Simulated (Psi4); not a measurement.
# PO (Phosphorus monoxide) at U-wB97X-D/def2-TZVP (density fitting, sweep point 4)

Aim: the energy of PO (Phosphorus monoxide). 

The calculation is run with Psi4 1.11.

6 further runs of the same task are left out: 6 set aside as unsound or not needed.

**What is known from experiment.**

Q: How long is the bond?
A: Ultraviolet spectroscopy gives an equilibrium length $r_e = 1.4759$ Å [6]. An older compiled distance is $147.4$ pm [5]. Another old value, $1.449$ Å [4], is too short: it disagrees with the rotational constant below, whereas $1.4759$ Å fits it.

Q: What is the rotational constant?
A: For $^{31}\mathrm{P}^{16}\mathrm{O}$ in its $X\,^2\Pi$ ground state, the compiled $B_e$ is $0.7337$ cm$^{-1}$ [1].

Q: How far is the ground state split?
A: The two components of $X\,^2\Pi$ lie $223.8$ cm$^{-1}$ apart, an old value read from the heads of electronic bands [8].

Q: How strongly does PO bind an electron?
A: Compiled electron affinities of the neutral radical are $1.092$ eV [3] and $1.11$ eV [2], the latter being the older value. Spin-orbit coupling lowers neutral PO by half the doublet splitting, so a calculation without it overestimates the affinity by roughly $0.01$ eV on this account.

Q: How strong is the bond?
A: The compiled bond energy is $141$ kcal/mol [7]. Zero-point vibration takes up roughly $2$ kcal/mol of the well depth, so a static calculation should give a larger figure than a dissociation energy counted from the lowest vibrational level.

Sources

[1] a printed reference work, on spectroscopic constants of diatomic molecules
[2] a printed reference work, on molecular dipole moments, polarizabilities and electron affinities
[3] a printed reference work, on electron affinities of atoms and small molecules
[4] a printed reference work, on dissociation energies and lengths of chemical bonds
[5] a printed reference work, on bond energies and lengths of gaseous monoxides
[6] a printed reference work, on gas-phase molecular structures of inorganic molecules
[7] a printed reference work, on lone pairs, electronegativity and diatomic bond energies
[8] a printed reference work, on spectroscopic constants of diatomic molecules

The runs below aren't set against these values.

## Step 1: The structure to begin with

The species is PO (2 atoms), meant as a doublet with charge 0. As SMILES, `O=[P]`. Geometry: relaxed at GFN2-xTB.

Bond lengths: O1–P2 1.455 Å.

## Step 2: The energy at U-wB97X-D/def2-TZVP (density fitting, sweep point 4)

File job.inp:

```
memory 1.6 GB

molecule system {
  0 2
  O      0.000000     0.000000     0.000000
  P      0.000000     0.000000     1.455090
  symmetry c1
}

set basis def2-TZVP
set reference uks
set scf_type df
set guess huckel

energy("wb97x-d")
print_variables()
```

Run with:

```console
psi4 -n 1 job.inp job.out
```

job.out:

```text
Psi4 1.11 release

   => Loading Basis Set <=

    Name: DEF2-TZVP
    Role: ORBITAL
    Keyword: BASIS

   => WB97X-D: Empirical Dispersion <=

    Chai and Head-Gordon Dispersion Correction

        s6 =       1.000000

         ---------------------------------------------------------
                                   SCF
                              UKS Reference
                        1 Threads,   1525 MiB Core
         ---------------------------------------------------------

  ==> Geometry <==

    Molecular point group: c1
    Full point group: C_inf_v

    Geometry (in Angstrom), charge = 0, multiplicity = 2:

       Center              X                  Y                   Z               Mass
    ------------   -----------------  -----------------  -----------------  -----------------
         O            0.000000000000     0.000000000000    -0.959567409422    15.994914619570
         P            0.000000000000     0.000000000000     0.495522590578    30.973761998420

  Running in c1 symmetry.

  Rotational constants: A = ************  B =      0.75483  C =      0.75483 [cm^-1]
  Rotational constants: A = ************  B =  22629.23788  C =  22629.23788 [MHz]
  Nuclear repulsion =   43.640781862565198

  Charge       = 0
  Multiplicity = 2
  Electrons    = 23
  Nalpha       = 12
  Nbeta        = 11

  ==> Algorithm <==

  SCF Algorithm Type is DF.
  DIIS enabled.
  MOM disabled.
  Fractional occupation disabled.
  Guess Type is HUCKEL.
  Energy threshold   = 1.00e-06
  Density threshold  = 1.00e-06
  Integral threshold = 1.00e-12

  ==> Primary Basis <==

  Basis Set: DEF2-TZVP
    Blend: DEF2-TZVP
    Number of shells: 24
    Number of basis functions: 68
    Number of Cartesian functions: 78
    Spherical Harmonics?: true
    Max angular momentum: 3

  ==> DFT Potential <==

   => LibXC <=

    Version 7.1.2

   => Composite Functional: WB97X-D <=

    wB97X-D Hyb-GGA Exchange-Correlation Functional

    Deriv               =              1
    GGA                 =           TRUE
    Meta                =          FALSE

    Exchange Hybrid     =           TRUE
    MP2 Hybrid          =          FALSE

   => Exchange-Correlation Functionals <=

    1.0000   wB97X-D range-separated functional

   => Exact (HF) Exchange <=

    0.7780            HF,LR [omega = 0.2000]
    0.2220               HF

   => LibXC Density Thresholds  <==

    XC_HYB_GGA_XC_WB97X_D:  1.00E-14

   => Molecular Quadrature <=

    Radial Scheme          =       TREUTLER
    Pruning Scheme         =           NONE
    Nuclear Scheme         =       TREUTLER

    Blocking Scheme        =         OCTREE
    BS radius alpha        =              1
    Pruning alpha          =              1
    Radial Points          =             75
    Spherical Points       =            302
    Total Points           =          42968
    Total Blocks           =            395
    Max Points             =            254
    Max Functions          =             67
    Weights Tolerance      =       1.00E-15

   => Loading Basis Set <=

    Name: (DEF2-TZVP AUX)
    Role: JKFIT
    Keyword: DF_BASIS_SCF

  ==> Integral Setup <==

  DFHelper Memory: AOs need 0.022 GiB; user supplied 1.043 GiB.
  SCF_SUBTYPE=INCORE selected. In-core MEM_DF algorithm will be used.
  Using in-core AOs.

  ==> MemDFJK: Density-Fitted J/K Matrices <==

    J tasked:                   Yes
    K tasked:                   Yes
    wK tasked:                  Yes
    Omega:                2.000E-01
    Memory [MiB]:              1067
    Algorithm:                 Core
    Schwarz Cutoff:           1E-12
    Mask sparsity (%):       0.2595
    Fitting Condition:        1E-10

   => Auxiliary Basis Set <=

  Basis Set: (DEF2-TZVP AUX)
    Blend: DEF2-UNIVERSAL-JKFIT
    Number of shells: 63
    Number of basis functions: 205
    Number of Cartesian functions: 248
    Spherical Harmonics?: true
    Max angular momentum: 4

  Cached 100.0% of DFT collocation blocks in 0.075 [GiB].

  Minimum eigenvalue in the overlap matrix is 3.5298932654E-03.
  Reciprocal condition number of the overlap matrix is 8.1468283956E-04.
    Using symmetric orthogonalization.

  ==> Pre-Iterations <==

   -------------------------------------------------------
    Irrep   Nso     Nmo     Nalpha   Nbeta   Ndocc  Nsocc
   -------------------------------------------------------
     A         68      68      12      11      11       1
   -------------------------------------------------------
    Total      68      68      12      11      11       1
   -------------------------------------------------------

  ==> Iterations <==

                           Total Energy        Delta E     RMS |[F,P]|

   @DF-UKS iter   1:  -416.20968032123562   -4.16210e+02   1.65764e-02 DIIS/ADIIS
   @DF-UKS iter   2:  -416.49772111580808   -2.88041e-01   6.62148e-03 DIIS/ADIIS
   @DF-UKS iter   3:  -416.53481318635858   -3.70921e-02   3.23565e-03 DIIS/ADIIS
   @DF-UKS iter   4:  -416.54591400713758   -1.11008e-02   1.80453e-03 DIIS/ADIIS
   @DF-UKS iter   5:  -416.55145667552836   -5.54267e-03   1.38168e-04 DIIS/ADIIS
   @DF-UKS iter   6:  -416.55154061335020   -8.39378e-05   3.48940e-05 DIIS
   @DF-UKS iter   7:  -416.55155064434229   -1.00310e-05   1.54672e-05 DIIS
   @DF-UKS iter   8:  -416.55155258010410   -1.93576e-06   4.26615e-06 DIIS
   @DF-UKS iter   9:  -416.55155289365314   -3.13549e-07   1.76353e-06 DIIS
   @DF-UKS iter  10:  -416.55155294538292   -5.17298e-08   7.59147e-07 DIIS
  Energy and wave function converged.

  ==> Post-Iterations <==

   Electrons on quadrature grid:
      Nalpha   =   12.0000015651 ; deviation = 1.565e-06
      Nbeta    =   11.0000012127 ; deviation = 1.213e-06
      Ntotal   =   23.0000027777 ; deviation = 2.778e-06

   @Spin Contamination Metric:   4.700567346E-03
   @S^2 Expected:                7.500000000E-01
   @S^2 Observed:                7.547005673E-01
   @S   Expected:                5.000000000E-01
   @S   Observed:                5.000000000E-01

    Orbital Energies [Eh]
    ---------------------

    Alpha Occupied:

       1A    -77.283088     2A    -19.285191     3A     -6.726329
       4A     -4.876090     5A     -4.872658     6A     -4.869085
       7A     -1.135412     8A     -0.649842     9A     -0.503123
      10A     -0.485437    11A     -0.480197    12A     -0.275924

    Alpha Virtual:

      13A     -0.050976    14A      0.094097    15A      0.294542
      16A      0.296107    17A      0.312077    18A      0.318655
      19A      0.321177    20A      0.349492    21A      0.437666
      22A      0.445868    23A      0.525668    24A      0.584766
      25A      0.585821    26A      0.709539    27A      0.879960
      28A      1.251057    29A      1.252637    30A      1.263860
      31A      1.265459    32A      1.266449    33A      1.270091
      34A      1.342816    35A      1.376792    36A      1.377164
      37A      1.491858    38A      1.493362    39A      1.540235
      40A      1.545427    41A      1.599122    42A      1.800167
      43A      1.801185    44A      1.924067    45A      2.235423
      46A      2.235747    47A      2.236888    48A      2.837118
      49A      2.837800    50A      2.953126    51A      3.636029
      52A      5.191570    53A      5.191578    54A      5.259684
      55A      5.259895    56A      5.360971    57A      5.364770
      58A      5.644337    59A      6.331056    60A      6.331724
      61A      6.692558    62A      6.694010    63A      6.936271
      64A      7.285200    65A      7.296205    66A      7.837365
      67A     14.551814    68A     43.408645

    Beta Occupied:

       1A    -77.279595     2A    -19.278912     3A     -6.723385
       4A     -4.874172     5A     -4.867194     6A     -4.861706
       7A     -1.121167     8A     -0.619074     9A     -0.479304
      10A     -0.461328    11A     -0.458328

    Beta Virtual:

      12A     -0.040911    13A     -0.012926    14A      0.101313
      15A      0.297547    16A      0.309088    17A      0.315446
      18A      0.345054    19A      0.348045    20A      0.361196
      21A      0.450154    22A      0.473142    23A      0.528393
      24A      0.585584    25A      0.593226    26A      0.713810
      27A      0.886576    28A      1.265189    29A      1.268285
      30A      1.268700    31A      1.279751    32A      1.279787
      33A      1.280941    34A      1.352108    35A      1.411785
      36A      1.411862    37A      1.497790    38A      1.522968
      39A      1.543557    40A      1.566757    41A      1.608933
      42A      1.816898    43A      1.816949    44A      1.934629
      45A      2.239359    46A      2.240419    47A      2.256170
      48A      2.842543    49A      2.861278    50A      2.962119
      51A      3.640651    52A      5.205840    53A      5.205845
      54A      5.269572    55A      5.269671    56A      5.364254
      57A      5.378993    58A      5.652417    59A      6.354059
      60A      6.354095    61A      6.698241    62A      6.715303
      63A      6.945685    64A      7.289796    65A      7.311646
      66A      7.840799    67A     14.558151    68A     43.414500

    Final Occupation by Irrep:
              A
    DOCC [    11 ]
    SOCC [     1 ]
    NA   [    12 ]
    NB   [    11 ]

  @DF-UKS Final Energy:  -416.55155294538292

   => Energetics <=

    Nuclear Repulsion Energy =             43.6407818625651984
    One-Electron Energy =                -662.1336737851418093
    Two-Electron Energy =                 224.9196790484935775
    DFT Exchange-Correlation Energy =     -22.9783378673428658
    Empirical Dispersion Energy =          -0.0000022039569588
    VV10 Nonlocal Energy =                  0.0000000000000000
    Total Energy =                       -416.5515529453829231

  UHF NO Occupations:
  HONO-2 :   10  A 1.9991908
  HONO-1 :   11  A 1.9985720
  HONO-0 :   12  A 1.0000000
  LUNO+0 :   13  A 0.0014280
  LUNO+1 :   14  A 0.0008092
  LUNO+2 :   15  A 0.0000589
  LUNO+3 :   16  A 0.0000441

Computation Completed

Properties will be evaluated at   0.000000,   0.000000,   0.000000 [a0]

Properties computed using the SCF density matrix

 Multipole Moments:

 ------------------------------------------------------------------------------------
     Multipole            Electronic (a.u.)      Nuclear  (a.u.)        Total (a.u.)
 ------------------------------------------------------------------------------------

 L = 1.  Multiply by 2.5417464519 to convert [e a0] to [Debye]
 Dipole X            :         -0.0000000            0.0000000           -0.0000000
 Dipole Y            :         -0.0000000            0.0000000           -0.0000000
 Dipole Z            :          1.2577926           -0.4605270            0.7972655
 Magnitude           :                                                    0.7972655

 ------------------------------------------------------------------------------------

	total time  =          2 seconds =       0.03 minutes

  Variable Map:
  ----------------------------------------------------------------------------
  "CURRENT ENERGY"                       =>    -416.551552945383
  "CURRENT REFERENCE ENERGY"             =>    -416.551552945383
  "DD SOLVATION ENERGY"                  =>       0.000000000000
  "DFT FUNCTIONAL TOTAL ENERGY"          =>    -416.551550741426
  "DFT TOTAL ENERGY"                     =>    -416.551552945383
  "DFT VV10 ENERGY"                      =>       0.000000000000
  "DFT XC ENERGY"                        =>     -22.978337867343
  "DISPERSION CORRECTION ENERGY"         =>      -0.000002203957
  "GRID ELECTRONS ALPHA"                 =>      12.000001565066
  "GRID ELECTRONS BETA"                  =>      11.000001212656
  "GRID ELECTRONS TOTAL"                 =>      23.000002777722
  "NUCLEAR REPULSION ENERGY"             =>      43.640781862565
  "ONE-ELECTRON ENERGY"                  =>    -662.133673785142
  "PCM POLARIZATION ENERGY"              =>       0.000000000000
  "PE ENERGY"                            =>       0.000000000000
  "SCF ITERATION ENERGY"                 =>    -416.551552945383
  "SCF ITERATIONS"                       =>      10.000000000000
  "SCF TOTAL ENERGY"                     =>    -416.551552945383
  "TWO-ELECTRON ENERGY"                  =>     224.919679048494
  "WB97X-D DISPERSION CORRECTION ENERGY" =>      -0.000002203957
  "XC GRID RADIAL POINTS"                =>      75.000000000000
  "XC GRID SPHERICAL POINTS"             =>     302.000000000000
  "XC GRID TOTAL POINTS"                 =>   42968.000000000000

  Array Variable Map:
  ----------------------------------------------------------------------------
  "CURRENT DIPOLE"                       =>      -0.000000000000 ... 0.797265526435 1 by 3
  "SCF DIPOLE"                           =>      -0.000000000000 ... 0.797265526435 1 by 3
  "SCF TOTAL ENERGIES"                   =>    -416.209680321236 ... -416.551552945383 1 by 10

    Psi4 run time: 0:00:02.39
```

Run time: 3.6 s. Hardware: 1 thread of AMD EPYC 7B13 (Zen 3), shared host; peak memory 0.3 GiB.

## Step 3: Summary of results

Level: U-wB97X-D/def2-TZVP (density fitting, sweep point 4).

| quantity | value |
| --- | --- |
| total energy | -416.55155 Eh |
| dipole moment | 2.03 D |
| HOMO energy (highest over α and β) | -7.51 eV |
| LUMO energy (lowest over α and β) | -1.39 eV |
| dispersion energy | -0.01 kJ/mol |
| ⟨S²⟩ | 0.755 |
